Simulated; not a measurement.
# RbAu: lattice vibrations and screening

Program: an electronic-structure code. Level of theory: DFT PBE, scalar-relativistic, plane waves, PAW. These are calculated values, not measurements.

### 1 The starting structure

It takes space group Pm-3m (No. 221, cubic). Conventional cell: a = 4.195 Å, b = 4.195 Å, c = 4.195 Å, α = 90.00°, β = 90.00°, γ = 90.00°. Rb (site symmetry m-3m) has 8 Au at 3.63 Å as nearest neighbours. Au (site symmetry m-3m) is surrounded by 8 Rb at 3.63 Å.

Coordinates:

```cif
data_structure
_symmetry_space_group_name_H-M 'Pm-3m'
_symmetry_Int_Tables_number 221
_cell_length_a 4.1952
_cell_length_b 4.1952
_cell_length_c 4.1952
_cell_angle_alpha 90.000
_cell_angle_beta 90.000
_cell_angle_gamma 90.000
_cell_volume 73.84
loop_
_atom_site_label
_atom_site_type_symbol
_atom_site_symmetry_multiplicity
_atom_site_Wyckoff_symbol
_atom_site_fract_x
_atom_site_fract_y
_atom_site_fract_z
_atom_site_occupancy
Rb1 Rb 1 b 0.50000 0.50000 0.50000 1
Au1 Au 1 a 0.00000 0.00000 0.00000 1
```

This cell was relaxed beforehand with the same method: volume 36.92 Å³/atom, gap on the mesh 0.41 eV.

### 2 Tight relaxation for the response runs

Response runs need a geometry at rest under their own mesh and occupations; hence this stricter relaxation.

Contents of input.yaml:

```yaml
crystal:
  lattice:
    - [4.1952338824, 0.0, 0.0]
    - [0.0, 4.1952338824, 0.0]
    - [0.0, 0.0, 4.1952338824]
  atoms:
    - { symbol: Rb, position: [0.5, 0.5, 0.5] }
    - { symbol: Au, position: [0.0, 0.0, 0.0] }
basis:
  ecutwfc: 420
kpoints:
  mp_grid: { grid: [10, 10, 10] }
hamiltonian:
  xc: pbe
scf:
  occupations: { method: fixed }
output:
  forces: true
  stress: true
  eigenvalues: true
relax:
  adjacent_minimum: "off"
  f_tol: 0.001
  max_steps: 60
  cell: { stress_tol: 0.01 }
```

Launch:

```sh
dft run input.yaml --threads 1 --pin off --max-ram 2560MiB --backend cpu --events-out ev --progress --plain --runs-dir out
```

**Question.** How long does this run take on 1 thread of Intel Xeon Platinum 8259CL at 2.50GHz (Skylake/Cascade Lake), shared host, and how much memory does it need?

About 9.6 s, with a peak of 0.43 GiB.
